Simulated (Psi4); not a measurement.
# PbTe (SMILES [Te][Pb]) at B2PLYP/def2-TZVPP (core potential, density fitting for correlation), part 2 of 2

Psi4 1.11.

## Step 3: The triplet at the same level

File job.dat:

```
memory 2.2 GB

molecule geom {
  0 3
  Te
  Pb 1 R2

  R2 = 2.58987
  symmetry c1
}

set {
  basis def2-TZVPP
  reference uks
  puream true
  e_convergence 1e-09
  d_convergence 1e-08
  scf_type pk
  dft_radial_points 99
  dft_spherical_points 590
  num_frozen_docc 8
  maxiter 100
}

energy_value, wavefunction = energy("b2plyp", return_wfn=True)
```

Command:

```sh
$ psi4 job.dat job.out -n 1
```

job.out:

```text
Psi4 1.11 release

   => Loading Basis Set <=

    Name: DEF2-TZVPP
    Role: ORBITAL
    Keyword: BASIS

    !!!  WARNING: ECP capability is in beta. Please check occupations closely.  !!!

         ---------------------------------------------------------
                                   SCF
                              UKS Reference
                        1 Threads,   2098 MiB Core
         ---------------------------------------------------------

  ==> Geometry <==

    Molecular point group: c1
    Full point group: C_inf_v

    Geometry (in Angstrom), charge = 0, multiplicity = 3:

       Center              X                  Y                   Z               Mass
    ------------   -----------------  -----------------  -----------------  -----------------
         TE           0.000000000000     0.000000000000    -1.594139663381   129.906222748000
         PB           0.000000000000     0.000000000000     0.995730336619   207.976652500000

  Running in c1 symmetry.

  Rotational constants: A = ************  B =      0.03143  C =      0.03143 [cm^-1]
  Rotational constants: A = ************  B =    942.28638  C =    942.28638 [MHz]
  Nuclear repulsion =  107.884012415202307

  Charge       = 0
  Multiplicity = 3
  Electrons    = 46
  Nalpha       = 24
  Nbeta        = 22

  ==> Algorithm <==

  SCF Algorithm Type is PK.
  DIIS enabled.
  MOM disabled.
  Fractional occupation disabled.
  Guess Type is SAD.
  Energy threshold   = 1.00e-09
  Density threshold  = 1.00e-08
  Integral threshold = 1.00e-12

  ==> Primary Basis <==

  Basis Set: DEF2-TZVPP
    Blend: DEF2-TZVPP
    Number of shells: 32
    Number of basis functions: 100
    Number of Cartesian functions: 118
    Spherical Harmonics?: true
    Max angular momentum: 3

  Core potential: DEF2-TZVPP
    Number of shells: 8
    Number of ECP primitives: 36
    Number of ECP core electrons: 88
    Max angular momentum: 3

  ==> DFT Potential <==

   => LibXC <=

    Version 7.1.2

   => Composite Functional: B2PLYP <=

    B2PLYP Double Hybrid Exchange-Correlation Functional

    Deriv               =              1
    GGA                 =           TRUE
    Meta                =          FALSE

    Exchange Hybrid     =           TRUE
    MP2 Hybrid          =           TRUE

   => Exchange Functionals <=

    0.4700     XC_GGA_X_B88

   => Exact (HF) Exchange <=

    0.5300               HF

   => Correlation Functionals <=

    0.7300     XC_GGA_C_LYP

   => MP2 Correlation <=

    0.2700       MP2

   => LibXC Density Thresholds  <==

    XC_GGA_C_LYP:  1.00E-14
    XC_GGA_X_B88:  1.00E-15

   => Molecular Quadrature <=

    Radial Scheme          =       TREUTLER
    Pruning Scheme         =           NONE
    Nuclear Scheme         =       TREUTLER

    Blocking Scheme        =         OCTREE
    BS radius alpha        =              1
    Pruning alpha          =              1
    Radial Points          =             99
    Spherical Points       =            590
    Total Points           =         106683
    Total Blocks           =            945
    Max Points             =            256
    Max Functions          =             95
    Weights Tolerance      =       1.00E-15

  ==> Integral Setup <==

  Using in-core PK algorithm.
   Calculation information:
      Number of atoms:                   2
      Number of AO shells:              32
      Number of primitives:             59
      Number of atomic orbitals:       118
      Number of basis functions:       100

      Integral cutoff                 1.00e-12
      Number of threads:                 1

  Performing in-core PK
  Using 25507550 doubles for integral storage.
  We computed 129425 shell quartets total.
  Whereas there are 139656 unique shell quartets.

  ==> DiskJK: Disk-Based J/K Matrices <==

    J tasked:                  Yes
    K tasked:                  Yes
    wK tasked:                  No
    Memory [MiB]:             1328
    Schwarz Cutoff:          1E-12

  Cached 100.0% of DFT collocation blocks in 0.239 [GiB].

  Minimum eigenvalue in the overlap matrix is 2.2945019625E-03.
  Reciprocal condition number of the overlap matrix is 5.3972503349E-04.
    Using symmetric orthogonalization.

  ==> Pre-Iterations <==

  SCF Guess: Superposition of Atomic Densities via on-the-fly atomic UHF (no occupation information).

 WARNING: Atomic UHF is not converging! Try casting from a smaller basis or call Rob at CCMST.
   -------------------------
    Irrep   Nso     Nmo
   -------------------------
     A        100     100
   -------------------------
    Total     100     100
   -------------------------

  ==> Iterations <==

                        Total Energy        Delta E     RMS |[F,P]|

   @UKS iter SAD:  -456.94462555536467   -4.56945e+02   0.00000e+00
   @UKS iter   1:  -459.60105522595705   -2.65643e+00   1.09726e-02 DIIS/ADIIS
   @UKS iter   2:  -458.73807586442001    8.62979e-01   1.58253e-02 DIIS/ADIIS
   @UKS iter   3:  -460.13430582554281   -1.39623e+00   3.41914e-03 DIIS/ADIIS
   @UKS iter   4:  -460.19888369269671   -6.45779e-02   1.45492e-03 DIIS/ADIIS
   @UKS iter   5:  -460.20880638150243   -9.92269e-03   4.52701e-04 DIIS/ADIIS
   @UKS iter   6:  -460.20942892953536   -6.22548e-04   1.27952e-04 DIIS/ADIIS
   @UKS iter   7:  -460.20963131823595   -2.02389e-04   3.61329e-05 DIIS
   @UKS iter   8:  -460.20964956452536   -1.82463e-05   9.60938e-06 DIIS
   @UKS iter   9:  -460.20965387045919   -4.30593e-06   6.56197e-06 DIIS
   @UKS iter  10:  -460.20965680240397   -2.93194e-06   6.08074e-06 DIIS
   @UKS iter  11:  -460.20965844107855   -1.63867e-06   6.34733e-06 DIIS
   @UKS iter  12:  -460.20965226698445    6.17409e-06   5.02915e-06 DIIS
   @UKS iter  13:  -460.20964668101510    5.58597e-06   2.47437e-06 DIIS
   @UKS iter  14:  -460.20964642423598    2.56779e-07   1.52701e-06 DIIS
   @UKS iter  15:  -460.20964660851246   -1.84276e-07   1.52690e-06 DIIS
   @UKS iter  16:  -460.20964666496184   -5.64494e-08   1.53881e-06 DIIS
   @UKS iter  17:  -460.20964641855522    2.46407e-07   1.44822e-06 DIIS
   @UKS iter  18:  -460.20964586504709    5.53508e-07   1.19008e-06 DIIS
   @UKS iter  19:  -460.20964541098948    4.54058e-07   6.81884e-07 DIIS
   @UKS iter  20:  -460.20964534605071    6.49388e-08   2.52153e-07 DIIS
   @UKS iter  21:  -460.20964534278698    3.26372e-09   1.10050e-07 DIIS
   @UKS iter  22:  -460.20964534301902   -2.32035e-10   4.76675e-08 DIIS
   @UKS iter  23:  -460.20964534310468   -8.56630e-11   2.30861e-08 DIIS
   @UKS iter  24:  -460.20964534314953   -4.48495e-11   2.03536e-08 DIIS
   @UKS iter  25:  -460.20964534317289   -2.33626e-11   2.10802e-08 DIIS
   @UKS iter  26:  -460.20964534315351    1.93836e-11   2.01296e-08 DIIS
   @UKS iter  27:  -460.20964534310258    5.09317e-11   1.58110e-08 DIIS
   @UKS iter  28:  -460.20964534306768    3.49019e-11   1.07185e-08 DIIS
   @UKS iter  29:  -460.20964534307137   -3.69482e-12   8.67141e-09 DIIS
  Energy and wave function converged.

  ==> Post-Iterations <==

   Electrons on quadrature grid:
      Nalpha   =   24.0000000332 ; deviation = 3.317e-08
      Nbeta    =   22.0000000387 ; deviation = 3.874e-08
      Ntotal   =   46.0000000719 ; deviation = 7.191e-08

   @Spin Contamination Metric:   1.311032975E-02
   @S^2 Expected:                2.000000000E+00
   @S^2 Observed:                2.013110330E+00
   @S   Expected:                1.000000000E+00
   @S   Observed:                1.000000000E+00

    Orbital Energies [Eh]
    ---------------------

    Alpha Occupied:

       1A     -6.613241     2A     -5.814030     3A     -4.685513
       4A     -4.670437     5A     -4.667906     6A     -3.586470
       7A     -3.585431     8A     -3.578192     9A     -1.740524
      10A     -1.735338    11A     -1.732703    12A     -1.719767
      13A     -1.719651    14A     -0.985920    15A     -0.977748
      16A     -0.969916    17A     -0.968206    18A     -0.967094
      19A     -0.708996    20A     -0.552208    21A     -0.322738
      22A     -0.291347    23A     -0.278058    24A     -0.189558

    Alpha Virtual:

      25A     -0.072041    26A      0.010164    27A      0.116496
      28A      0.117429    29A      0.117816    30A      0.152415
      31A      0.191364    32A      0.192293    33A      0.202280
      34A      0.202438    35A      0.203575    36A      0.214296
      37A      0.217877    38A      0.304032    39A      0.304479
      40A      0.340393    41A      0.400046    42A      0.400306
      43A      0.406188    44A      0.627777    45A      0.673476
      46A      0.691377    47A      0.691725    48A      0.693654
      49A      0.696990    50A      0.711032    51A      0.711051
      52A      0.770334    53A      0.773294    54A      0.932873
      55A      0.932874    56A      0.944343    57A      0.959780
      58A      0.960099    59A      0.991369    60A      0.996994
      61A      1.002061    62A      1.020606    63A      1.021207
      64A      1.069880    65A      1.072524    66A      1.151768
      67A      1.229696    68A      1.234315    69A      1.464956
      70A      1.464995    71A      1.509640    72A      1.517877
      73A      1.520705    74A      1.635890    75A      2.162073
      76A      2.162074    77A      2.177375    78A      2.177434
      79A      2.274536    80A      2.284336    81A      2.436584
      82A      2.867581    83A      3.030088    84A      3.030088
      85A      3.035350    86A      3.035363    87A      3.123076
      88A      3.126832    89A      3.347049    90A      4.053627
      91A     35.427450    92A     35.682466    93A     35.687975
      94A     35.822785    95A     39.001962    96A     39.002983
      97A     39.145800    98A     41.099385    99A    104.444477
     100A    123.574104

    Beta Occupied:

       1A     -6.609473     2A     -5.809661     3A     -4.677150
       4A     -4.669918     5A     -4.665454     6A     -3.585216
       7A     -3.582728     8A     -3.572359     9A     -1.733824
      10A     -1.730860    11A     -1.727054    12A     -1.718613
      13A     -1.718303    14A     -0.977883    15A     -0.974074
      16A     -0.962453    17A     -0.961757    18A     -0.959632
      19A     -0.665605    20A     -0.487578    21A     -0.269027
      22A     -0.258651

    Beta Virtual:

      23A     -0.143697    24A     -0.057540    25A     -0.034062
      26A      0.033067    27A      0.120448    28A      0.131864
      29A      0.134282    30A      0.177514    31A      0.203496
      32A      0.205813    33A      0.207710    34A      0.211939
      35A      0.224666    36A      0.233527    37A      0.247587
      38A      0.314920    39A      0.315407    40A      0.357175
      41A      0.416838    42A      0.428825    43A      0.429333
      44A      0.644439    45A      0.694604    46A      0.708937
      47A      0.713381    48A      0.714011    49A      0.722428
      50A      0.734208    51A      0.734965    52A      0.779224
      53A      0.800027    54A      0.937314    55A      0.937317
      56A      0.968276    57A      0.975550    58A      0.978340
      59A      1.006998    60A      1.013586    61A      1.028706
      62A      1.040424    63A      1.040941    64A      1.076351
      65A      1.085691    66A      1.175815    67A      1.237603
      68A      1.250357    69A      1.470155    70A      1.470205
      71A      1.526511    72A      1.534527    73A      1.541175
      74A      1.651506    75A      2.166613    76A      2.166651
      77A      2.181814    78A      2.181995    79A      2.278619
      80A      2.291929    81A      2.444179    82A      2.875820
      83A      3.030753    84A      3.030754    85A      3.038412
      86A      3.038414    87A      3.127786    88A      3.132836
      89A      3.355412    90A      4.060582    91A     35.428020
      92A     35.681401    93A     35.686642    94A     35.821999
      95A     39.001902    96A     39.003906    97A     39.149470
      98A     41.101179    99A    104.438057   100A    123.545888

    Final Occupation by Irrep:
              A
    DOCC [    22 ]
    SOCC [     2 ]
    NA   [    24 ]
    NB   [    22 ]

  @UKS Final Energy:  -460.20964534307137

   => Energetics <=

    Nuclear Repulsion Energy =            107.8840124152023066
    One-Electron Energy =               -1018.3132376254789051
    Two-Electron Energy =                 467.9589016417206153
    DFT Exchange-Correlation Energy =     -17.7393217745153500
    Empirical Dispersion Energy =           0.0000000000000000
    VV10 Nonlocal Energy =                  0.0000000000000000
    Total Energy =                       -460.2096453430713723

  UHF NO Occupations:
  HONO-2 :   22  A 1.9965052
  HONO-1 :   23  A 1.0000000
  HONO-0 :   24  A 1.0000000
  LUNO+0 :   25  A 0.0034948
  LUNO+1 :   26  A 0.0015051
  LUNO+2 :   27  A 0.0006378
  LUNO+3 :   28  A 0.0005770

Computation Completed

Properties will be evaluated at   0.000000,   0.000000,   0.000000 [a0]

Properties computed using the SCF density matrix

 Multipole Moments:

 ------------------------------------------------------------------------------------
     Multipole            Electronic (a.u.)      Nuclear  (a.u.)        Total (a.u.)
 ------------------------------------------------------------------------------------

 L = 1.  Multiply by 2.5417464519 to convert [e a0] to [Debye]
 Dipole X            :         -0.0000183            0.0000000           -0.0000183
 Dipole Y            :          0.0000084            0.0000000            0.0000084
 Dipole Z            :         31.8457618          -30.9032290            0.9425328
 Magnitude           :                                                    0.9425328

 ------------------------------------------------------------------------------------

	total time  =         12 seconds =       0.20 minutes

   => Loading Basis Set <=

    Name: (DEF2-TZVPP AUX)
    Role: RIFIT
    Keyword: DF_BASIS_MP2

	 --------------------------------------------------------
	                          DF-MP2
	      2nd-Order Density-Fitted Moller-Plesset Theory
	              UMP2 Wavefunction,   1 Threads

	 --------------------------------------------------------

	 --------------------------------------------------------
	                 NBF =   100, NAUX =   368
	 --------------------------------------------------------
	   CLASS    FOCC     OCC    AOCC    AVIR     VIR    FVIR
	   ALPHA       8      24      16      76      76       0
	    BETA       8      22      14      78      78       0
	 --------------------------------------------------------

	-----------------------------------------------------------
	 ==================> DF-MP2 Energies <====================
	-----------------------------------------------------------
	 Reference Energy          =    -460.2096453430713723 [Eh]
	 Singles Energy            =      -0.0000000000000000 [Eh]
	 Same-Spin Energy          =      -0.3515308656372521 [Eh]
	 Opposite-Spin Energy      =      -0.6050847460856157 [Eh]
	 Correlation Energy        =      -0.9566156117228678 [Eh]
	 Total Energy              =    -461.1662609547942679 [Eh]
	-----------------------------------------------------------
	 ================> DF-SCS-MP2 Energies <==================
	-----------------------------------------------------------
	 SCS Same-Spin Scale       =       0.3333333333333333 [-]
	 SCS Opposite-Spin Scale   =       1.2000000000000000 [-]
	 SCS Same-Spin Energy      =      -0.1171769552124174 [Eh]
	 SCS Opposite-Spin Energy  =      -0.7261016953027388 [Eh]
	 SCS Correlation Energy    =      -0.8432786505151562 [Eh]
	 SCS Total Energy          =    -461.0529239935865462 [Eh]
	-----------------------------------------------------------

    B2PLYP Energy Summary
    ---------------------
    DFT Reference Energy                  =  -460.2096453430713723
    Scaled MP2 Correlation                =    -0.2582862151651743
    @Final double-hybrid DFT total energy =  -460.4679315582365575

	total time  =          0 seconds =       0.00 minutes

    Psi4 run time: 0:00:12.58
```

It took 14 s on 1 thread of Intel Xeon 6975P-C (Granite Rapids), shared host; peak memory 0.65 GiB.

## Step 4: Summary of results

This closing draws on all 2 parts.

At B2PLYP/def2-TZVPP (core potential, density fitting for correlation), 8 core orbitals frozen:

| quantity | value |
| --- | --- |
| singlet: total energy | -460.56396 Eh |
| singlet: HOMO energy (SCF part's orbitals) | -6.99 eV |
| singlet: LUMO energy (SCF part's orbitals) | -1.69 eV |
| singlet: HOMO–LUMO gap (SCF part's orbitals) | 5.31 eV |
| triplet: total energy | -460.46793 Eh |
| triplet: HOMO energy (SCF part's orbitals) (highest over α and β) | -5.16 eV |
| triplet: LUMO energy (SCF part's orbitals) (lowest over α and β) | -3.91 eV |
| triplet: ⟨S²⟩ | 2.013 |
| vertical energy of the triplet above the singlet | 2.613 eV |

What this shows: At this shape the triplet lies 2.61 eV (60 kcal/mol) above the singlet.
